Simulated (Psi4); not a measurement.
# HgCl2 (SMILES [Cl][Hg][Cl]) at PBE/def2-TZVPPD (density fitting, core potential, sweep point 5)

What is the vertical ionisation energy of HgCl2 at PBE/def2-TZVPPD (density fitting, core potential, sweep point 5)? 

The results are computed with Psi4 1.11.

1 further run of the same task is left out (it didn't finish).

**Experimental background.**

The free $\mathrm{HgCl_2}$ molecule is linear and centrosymmetric, with two equal, largely covalent bonds formed mainly from Hg $6s$ and Cl $3p$ orbitals. The values given here come from reference works. Electron diffraction on the gas puts the Hg–Cl distance at $2.252\ \text{Å}$ [2]. This is a thermally averaged distance, slightly longer than the equilibrium bond length that a geometry optimisation gives.

The vertical ionisation energies, from photoelectron spectroscopy of the gas, follow this bonding pattern. Removing an electron from the chlorine lone-pair orbitals of $\pi_g$ symmetry takes $11.37\ \mathrm{eV}$ to reach the ion state ${}^2\Pi_{3/2g}$ and $11.50\ \mathrm{eV}$ to reach ${}^2\Pi_{1/2g}$ [1]. These are spin–orbit components of one state, so a calculation without spin–orbit coupling gives a single energy, to be set against their mean of $11.435\ \mathrm{eV}$. Ionisation from the $\sigma$ bonding orbitals costs more, $12.74\ \mathrm{eV}$ for ${}^2\Sigma_u$ and $13.74\ \mathrm{eV}$ for ${}^2\Sigma_g$ [1].

The two bonds stretch in phase at $\nu_1 = 358.4\ \mathrm{cm^{-1}}$, measured by Raman spectroscopy, and out of phase at $\nu_3 = 407.5\ \mathrm{cm^{-1}}$, both for molecules isolated in solid krypton at $20\ \mathrm{K}$ [3]. The krypton host perturbs both frequencies, so their last digits are no test of a calculation on the free molecule.

The average dipole polarizability of the ground state is $11.6 \times 10^{-24}\ \mathrm{cm^3}$, an old value [4].

Sources

[1] a printed reference work, on photoelectron ionization energies of small inorganic molecules
[2] a printed reference work, on gas-phase molecular structures of inorganic compounds
[3] a printed reference work, on Raman vibrational frequencies of matrix-isolated small molecules
[4] a printed reference work, on average electric dipole polarizabilities of molecules

This is context; the session makes no direct comparison.

## (1) The structure to begin with

HgCl2 has 3 atoms, charge 0, and is taken as a singlet. SMILES: `[Cl][Hg][Cl]`. The shape comes from GFN2-xTB, which is rough for such elements, and wasn't checked as a minimum.

Bond lengths: Hg1–Cl2 2.300 Å, Hg1–Cl3 2.303 Å. Angles: Cl2–Hg1–Cl3 179.5°.

## (2) The energy at PBE/def2-TZVPPD (density fitting, core potential, sweep point 5)

run.py reads:

```python
import psi4

psi4.set_memory('1600 MB')
psi4.set_num_threads(1)
psi4.set_output_file('run.log', False)

mol = psi4.geometry("""
0 1
Hg    -0.01148953    -0.00663294     0.00154958
Cl    -0.02777897    -0.03839923     4.34844879
Cl     0.03926851     0.04503217    -4.34999836
units bohr
symmetry c1
""")

psi4.set_options(dict(basis='def2-TZVPPD', puream=True, scf_type='df', dft_radial_points=99, dft_spherical_points=590))

result = psi4.energy('PBE')
print('E =', round(result, 9))
```

Command:

```
$ python run.py
```

run.log:

```text
[...]
    !!!  WARNING: ECP capability is in beta. Please check occupations closely.  !!!
[...]
  Running in c1 symmetry.
[...]
  Nuclear repulsion =  189.558138755338064
[...]
  Multiplicity = 1
[...]
  Nalpha       = 27
  Nbeta        = 27
[...]
    Number of basis functions: 164
[...]
   @DF-RKS iter   1: -1073.54345024389772   -5.77654e-01   3.32312e-03 DIIS/ADIIS
[...]
   @DF-RKS iter   8: -1073.64944652629811    3.21552e-09   9.04719e-07 DIIS
[...]
    Orbital Energies [Eh]
    ---------------------
    Doubly Occupied:
       1A   -100.669340     2A   -100.669127     3A     -9.182014
       4A     -9.181776     5A     -7.004411     6A     -7.004178
       7A     -6.995829     8A     -6.995829     9A     -6.995595
      10A     -6.995595    11A     -4.376666    12A     -2.555107
      13A     -2.546411    14A     -2.546411    15A     -0.756380
      16A     -0.739608    17A     -0.491578    18A     -0.470237
      19A     -0.470236    20A     -0.452571    21A     -0.452571
      22A     -0.365404    23A     -0.339391    24A     -0.299788
      25A     -0.299787    26A     -0.279557    27A     -0.279556
[...]
  @DF-RKS Final Energy: -1073.64944652629811
   => Energetics <=
    Nuclear Repulsion Energy =            189.5581387553380637
    One-Electron Energy =               -1918.1660919217483752
    Two-Electron Energy =                 725.0373615268171079
    DFT Exchange-Correlation Energy =     -70.0788548867046757
    Empirical Dispersion Energy =           0.0000000000000000
    VV10 Nonlocal Energy =                  0.0000000000000000
    Total Energy =                      -1073.6494465262981066
[...]
 Multipole Moments:
 ------------------------------------------------------------------------------------
     Multipole            Electronic (a.u.)      Nuclear  (a.u.)        Total (a.u.)
 ------------------------------------------------------------------------------------
 L = 1.  Multiply by 2.5417464519 to convert [e a0] to [Debye]
 Dipole X            :          0.4089829           -0.4002024            0.0087806
 Dipole Y            :          0.0510211           -0.0467449            0.0042762
 Dipole Z            :         -0.0000000           -0.0000000           -0.0000000
 Magnitude           :                                                    0.0097665
[...]
```

The script printed:

```text
E = -1073.649446526
```

Run time: 10 s. Hardware: 1 thread of AMD EPYC 7R43 (Zen 3), shared host; peak memory 0.9 GiB.

## (3) The doublet cation, same level

cl2hg.py reads:

```python
import psi4

psi4.set_memory(1600000000)
psi4.set_num_threads(1)
psi4.set_output_file('output.dat', False)

molecule = psi4.geometry("""
1 2
Hg    -0.01148953    -0.00663294     0.00154958
Cl    -0.02777897    -0.03839923     4.34844879
Cl     0.03926851     0.04503217    -4.34999836
units au
symmetry c1
""")

psi4.set_options({
    'reference': 'uks',
    'puream': True,
    'scf_type': 'df',
    'dft_radial_points': 99,
    'dft_spherical_points': 590,
    'maxiter': 150,
})

e = psi4.energy('pbe/def2-TZVPPD')
print('E =', round(e, 9))
```

Command:

```
$ python cl2hg.py
```

output.dat:

```text
[...]
    !!!  WARNING: ECP capability is in beta. Please check occupations closely.  !!!
[...]
  Running in c1 symmetry.
[...]
  Nuclear repulsion =  189.558138755338064
[...]
  Multiplicity = 2
[...]
  Nalpha       = 27
  Nbeta        = 26
[...]
    Number of basis functions: 164
[...]
   @DF-UKS iter   1: -1073.22466343032647   -2.58867e-01   2.30885e-03 ADIIS/DIIS
[...]
   @DF-UKS iter  13: -1073.25891443128012   -8.97385e-07   8.37459e-07 DIIS
[...]
   @S^2 Observed:                7.524405318E-01
[...]
    Orbital Energies [Eh]
    ---------------------
    Alpha Occupied:
       1A   -100.932231     2A   -100.932168     3A     -9.441967
       4A     -9.441924     5A     -7.264083     6A     -7.264006
       7A     -7.261831     8A     -7.261808     9A     -7.252714
      10A     -7.252681    11A     -4.602492    12A     -2.782791
      13A     -2.773296    14A     -2.768718    15A     -1.005654
      16A     -0.990755    17A     -0.721825    18A     -0.699355
      19A     -0.693204    20A     -0.672763    21A     -0.672749
      22A     -0.584279    23A     -0.574199    24A     -0.556419
      25A     -0.537026    26A     -0.530750    27A     -0.511584
    Alpha Virtual:
[...]
  @DF-UKS Final Energy: -1073.25891443128012
   => Energetics <=
    Nuclear Repulsion Energy =            189.5581387553380637
    One-Electron Energy =               -1905.1509819910345414
    Two-Electron Energy =                 712.0925345071814263
    DFT Exchange-Correlation Energy =     -69.7586057027651805
    Empirical Dispersion Energy =           0.0000000000000000
    VV10 Nonlocal Energy =                  0.0000000000000000
    Total Energy =                      -1073.2589144312801182
[...]
 Multipole Moments:
 ------------------------------------------------------------------------------------
     Multipole            Electronic (a.u.)      Nuclear  (a.u.)        Total (a.u.)
 ------------------------------------------------------------------------------------
 L = 1.  Multiply by 2.5417464519 to convert [e a0] to [Debye]
 Dipole X            :          0.3990899           -0.4002024           -0.0011124
 Dipole Y            :          0.0432585           -0.0467449           -0.0034864
 Dipole Z            :         -0.0000002           -0.0000000           -0.0000002
 Magnitude           :                                                    0.0036596
[...]
```

On the terminal:

```text
E = -1073.258914431
```

Run time: 18 s. Hardware: 1 thread of AMD EPYC 7R43 (Zen 3), shared host; peak memory 0.9 GiB.

## (4) What came out

At PBE/def2-TZVPPD (density fitting, core potential, sweep point 5):

```
                                          quantity           value
                       singlet HgCl2: total energy  -1073.64945 Eh
                      singlet HgCl2: dipole moment          0.02 D
                        singlet HgCl2: HOMO energy        -7.61 eV
                        singlet HgCl2: LUMO energy        -3.62 eV
                      singlet HgCl2: HOMO–LUMO gap         3.99 eV
                      doublet cation: total energy  -1073.25891 Eh
doublet cation: HOMO energy (highest over α and β)       -13.74 eV
 doublet cation: LUMO energy (lowest over α and β)       -13.68 eV
                              doublet cation: ⟨S²⟩           0.752
vertical ionisation energy (to the doublet cation)       10.627 eV
```

Removing an electron at fixed nuclei costs 10.63 eV (1025 kJ/mol). The negative HOMO energy of the first species, 7.61 eV, lies 3.02 eV below that difference.
